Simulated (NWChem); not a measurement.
# One shape, several levels: doublet [C4H6]+

We compute a comparison of 3 runs (UHF/6-31G*, UMP2/6-31G*, UCCSD/6-31G*) of doublet [C4H6]+. 

The results are computed with NWChem 7.3.0.

**What is known from experiment.**

Free 1,3-butadiene, $\mathrm{C_4H_6}$: reference values for the gas

Q: How long is the central C–C bond?
A: A compiled value for the s-trans conformer is $1.467$ Å [4]. Another compilation gives $1.47$ Å for this $sp^2$–$sp^2$ single bond [3], the same within rounding.

Q: What is the enthalpy of formation?
A: For the ideal gas at $298$ K, one reference work gives $108.8$ kJ/mol [1]. Another gives $112$ kJ/mol for the gas [2], an older figure that lies slightly above newer compilations. A calculation that goes through atomisation must first lower the static atomisation energy by the molecule's zero-point energy, roughly $2.3$ eV.

Q: How much heat does combustion release?
A: The compiled reaction enthalpy is $-2541.5$ kJ/mol for the gas burning to carbon dioxide and liquid water [7]. If the water is instead computed as vapour, the result is less negative by roughly $44$ kJ per mole of water, with three moles formed.

Q: What energy removes the first electron?
A: Compiled adiabatic ionisation energies from photoelectron spectroscopy are $9.06$, $9.07$ and $9.08$ eV, the first of them assigned to the $1b_g$ $\pi$ orbital [5]. They correspond to a cation relaxed to its own geometry, not to a vertical transition.

Q: Does the molecule bind an extra electron?
A: No. The compiled electron affinity is $-0.65$ eV, and the anion is unbound [6]. A bound-state calculation with very diffuse functions may therefore drift towards the neutral molecule plus a free electron.

Sources

[1] a printed reference work, on hydrocarbon photochemistry in outer planet atmospheres
[2] a printed reference work, on standard thermodynamic data of inorganic and organic substances
[3] a printed reference work, on stability and bond lengths of conjugated dienes
[4] a printed reference work, on semiempirical molecular orbital calculations of molecular geometries
[5] a printed reference work, on photoelectron ionization energies of small organic molecules
[6] a printed reference work, on ionization energies and electron affinities of organic molecules
[7] a printed reference work, on combustion and vaporisation enthalpies of simple compounds

This is context; the session makes no direct comparison.

### Step 1. Starting point

The species is [C4H6]+ (10 atoms), meant as a doublet with charge +1. As SMILES of the parent species, `C=CC=C`. Geometry: relaxed at PBE0-D4/def2-TZVP. That shape belongs to the parent species and isn't relaxed for this state.

Bond lengths: C1–C2 1.332 Å, C2–C3 1.449 Å, C3–C4 1.332 Å, C1–H5 1.085 Å, C1–H6 1.083 Å, C2–H7 1.088 Å, C3–H8 1.088 Å, C4–H9 1.085 Å, C4–H10 1.083 Å. Some angles: C1–C2–C3 124.1°, C2–C3–C4 124.1°, C1–C2–H7 119.5°, C3–C2–H7 116.4°, C2–C1–H5 121.2°, C2–C1–H6 121.7°, C2–C3–H8 116.4°, C4–C3–H8 119.5°, C3–C4–H9 121.2°, C3–C4–H10 121.7°.

### Step 2. The energy at UHF/6-31G(d) (spherical functions) (run 1)

c4h6.nw

```
start c4h6
title "C4H6"
memory 2200 mb
charge 1
geometry units bohr noautosym nocenter noautoz
   C     -2.34080375     1.54428419    -2.02465257
   C     -1.04388471     0.85680182     0.02022007
   C      1.07544314    -0.87588806    -0.01927521
   C      2.37217320    -1.56374837     2.02578641
   H     -1.86081331     0.81844038    -3.88187541
   H     -3.91551253     2.84668343    -1.91126900
   H     -1.56998446     1.61609378     1.85722284
   H      1.60173186    -1.63499104    -1.85627797
   H      1.89161585    -0.83828251     3.88319821
   H      3.94688198    -2.86595864     1.91240284
end
basis spherical bse
   * library 6-31G*
end
scf
   doublet
   uhf
   thresh 1e-08
   maxiter 80
end
task scf energy
```

Launch:

```console
$ nwchem c4h6.nw > c4h6.out
```

The program printed:

```text
[...]
  functions       =    68
[...]
  wavefunction    = UHF
[...]
         Total SCF energy =   -154.644750530923
      One electron energy =   -406.186899470325
      Two electron energy =    147.401143867836
 Nuclear repulsion energy =    104.141005071566
                       Sz =      0.5000
                 Sz(Sz+1) =      0.7500
                      S^2 =      0.8865
[...]
```

Run time: 9.9 s. Hardware: 1 thread of AMD EPYC 7R13 (Zen 3), shared host; peak memory 0.099 GiB.

### Step 3. A single-point energy at UMP2/6-31G(d) (spherical functions) (run 2)

run.py

```python
from ase import Atoms
from ase.calculators.nwchem import NWChem

mol = Atoms(['C', 'C', 'C', 'C', 'H', 'H', 'H', 'H', 'H', 'H'], positions=[
    [-1.238700, 0.817200, -1.071400],
    [-0.552400, 0.453400, 0.010700],
    [0.569100, -0.463500, -0.010200],
    [1.255300, -0.827500, 1.072000],
    [-0.984700, 0.433100, -2.054200],
    [-2.072000, 1.506400, -1.011400],
    [-0.830800, 0.855200, 0.982800],
    [0.847600, -0.865200, -0.982300],
    [1.001000, -0.443600, 2.054900],
    [2.088600, -1.516600, 1.012000],
])

calc = NWChem(
    label='mol',
    theory='mp2',
    memory='2200 mb',
    basis='6-31G*',
    basispar='spherical bse',
    charge=1,
    scf={'nopen': '1', 'uhf': None, 'thresh': '1e-08', 'maxiter': '80'},
    mp2={'freeze': 'core 4', 'tight': None},
    task='energy',
)
mol.calc = calc

e = mol.get_potential_energy()
print(f"E = {e:.6f} eV")
```

Launch:

```console
$ export ASE_NWCHEM_COMMAND="nwchem PREFIX.nwi > PREFIX.nwo"
$ python run.py
```

The program printed:

```text
E = -4220.296723 eV
```

The calculator wrote mol.nwi:

```
title "mol"

permanent_dir mol

scratch_dir mol

start mol

geometry units angstrom nocenter noautosym noautoz
  C  -1.2386999999999999e+00 8.1720000000000004e-01 -1.0713999999999999e+00
  C  -5.5240000000000000e-01 4.5340000000000003e-01 1.0699999999999999e-02
  C  5.6910000000000005e-01 -4.6350000000000002e-01 -1.0200000000000001e-02
  C  1.2553000000000001e+00 -8.2750000000000001e-01 1.0720000000000001e+00
  H  -9.8470000000000002e-01 4.3309999999999998e-01 -2.0541999999999998e+00
  H  -2.0720000000000001e+00 1.5064000000000000e+00 -1.0114000000000001e+00
  H  -8.3079999999999998e-01 8.5519999999999996e-01 9.8280000000000001e-01
  H  8.4760000000000002e-01 -8.6519999999999997e-01 -9.8229999999999995e-01
  H  1.0009999999999999e+00 -4.4359999999999999e-01 2.0548999999999999e+00
  H  2.0886000000000000e+00 -1.5165999999999999e+00 1.0120000000000000e+00
end

charge 1

memory 2200 mb

basis spherical bse noprint
   * library 6-31G*
end

scf
  nopen 1
  uhf
  thresh 1e-08
  maxiter 80
end
mp2
  freeze core 4
  tight
end

task mp2 energy
```

mol.nwo:

```text
Northwest Computational Chemistry Package (NWChem) 7.3.0
             --------------------------------------------------------

           Job information
           ---------------

    nwchem branch   = 7.3.0
    use scalapack   = T
    input           = mol.nwi
    prefix          = mol.
    data base       = mol/mol.db
    status          = startup
    nproc           =        1

           Memory information
           ------------------

[... 5 lines left out ...]
    hardfail = no
[... 125 lines left out ...]
 1-e energy   =    -396.884184
[... 9 lines left out ...]
 Convergence threshold     :          1.000E-08
[... 17 lines left out ...]
      One electron energy =   -406.186913890268
[... 9 lines left out ...]
          Final alpha eigenvalues
[... 263 lines left out ...]
                     UHF Final Beta Molecular Orbital Analysis
[... 317 lines left out ...]
          ---------------------------------------------------
                    Spin Component Scaled (SCS) MP2
          Same spin pairs                     -0.108142201452
          Same spin scaling factor             0.333333333333
          Opposite spin pairs                 -0.340152484416
          Opposite spin scaling fact.          1.200000000000
          SCS-MP2 correlation energy          -0.444230381783
          Total SCS-MP2 energy              -155.088980906080
          ---------------------------------------------------

 -----------------------
 Task  times  cpu:       10.7s     wall:       10.7s
 Total times  cpu:       10.7s     wall:       10.7s
```

It took 12 s on 1 thread of AMD EPYC 7R13 (Zen 3), shared host; peak memory 0.14 GiB.

### Step 4. A single-point energy at UCCSD/6-31G(d) (spherical functions) (run 3)

nw.nw

```
start nw
memory stack 880 mb heap 220 mb global 1100 mb
charge 1
geometry units angstrom noautosym nocenter noautoz
 C       -1.238700       0.817200      -1.071400
 C       -0.552400       0.453400       0.010700
 C        0.569100      -0.463500      -0.010200
 C        1.255300      -0.827500       1.072000
 H       -0.984700       0.433100      -2.054200
 H       -2.072000       1.506400      -1.011400
 H       -0.830800       0.855200       0.982800
 H        0.847600      -0.865200      -0.982300
 H        1.001000      -0.443600       2.054900
 H        2.088600      -1.516600       1.012000
end
basis spherical bse
 * library 6-31G*
end
scf
 doublet
 uhf
 thresh 1e-08
 maxiter 80
end
tce
 scf
 ccsd
 freeze core 4
 maxiter 60
end
task tce energy
```

Launch:

```console
$ nwchem nw.nw > nw.out
```

The program printed:

```text
[...]
  functions       =    68
[...]
  wavefunction    = UHF
[...]
         Total SCF energy =   -154.644750524273
      One electron energy =   -406.186913890219
      Two electron energy =    147.401150794162
 Nuclear repulsion energy =    104.141012571784
                       Sz =      0.5000
                 Sz(Sz+1) =      0.7500
                      S^2 =      0.8865
[...]
         Wavefunction type : Unrestricted Hartree-Fock
          No. of electrons :    29
[...]
         Spin multiplicity : doublet
[...]
 CCSD total energy / hartree       =      -155.143342477072252
[...]
```

It took 31 s on 1 thread of AMD EPYC 7R13 (Zen 3), shared host; peak memory 0.68 GiB.

### Step 5. The series

| run | level | module | frozen core orbitals | energy (Eh) | HOMO energy (eV) | LUMO energy (eV) | ⟨S²⟩ | wall time |
| --- | --- | --- | --- | --- | --- | --- | --- | --- |
| 1 | UHF/6-31G* (spherical functions) | scf | – | -154.644751 | -16.79 | -6.39 | 0.886 | 9.9 s |
| 2 | UMP2/6-31G* (spherical functions) | mp2 | 4 | -155.093045 | -16.79 | -6.39 | 0.886 | 12 s |
| 3 | UCCSD/6-31G* (spherical functions) | tce | 4 | -155.143342 | -16.79 | -6.39 | 0.886 | 31 s |

### Step 6. Summary of results

| quantity | value |
| --- | --- |
| run 3: total energy | -155.14334 Eh |
| run 3: HOMO energy (Hartree–Fock orbitals) (highest over α and β) | -16.79 eV |
| run 3: LUMO energy (Hartree–Fock orbitals) (lowest over α and β) | -6.39 eV |
| run 3: correlation energy (4 core orbitals frozen) | -498.6 mEh |
| run 3: ⟨S²⟩ of the reference determinant | 0.886 |

Below the UHF energy at the same shape and in the same basis (6-31G*): UMP2 -448.3 mEh; UCCSD -498.6 mEh. Spin contamination of the reference: run 1 ⟨S²⟩ = 0.89, run 2 ⟨S²⟩ = 0.89, run 3 ⟨S²⟩ = 0.89. All runs together took 53 s, the longest 31 s.
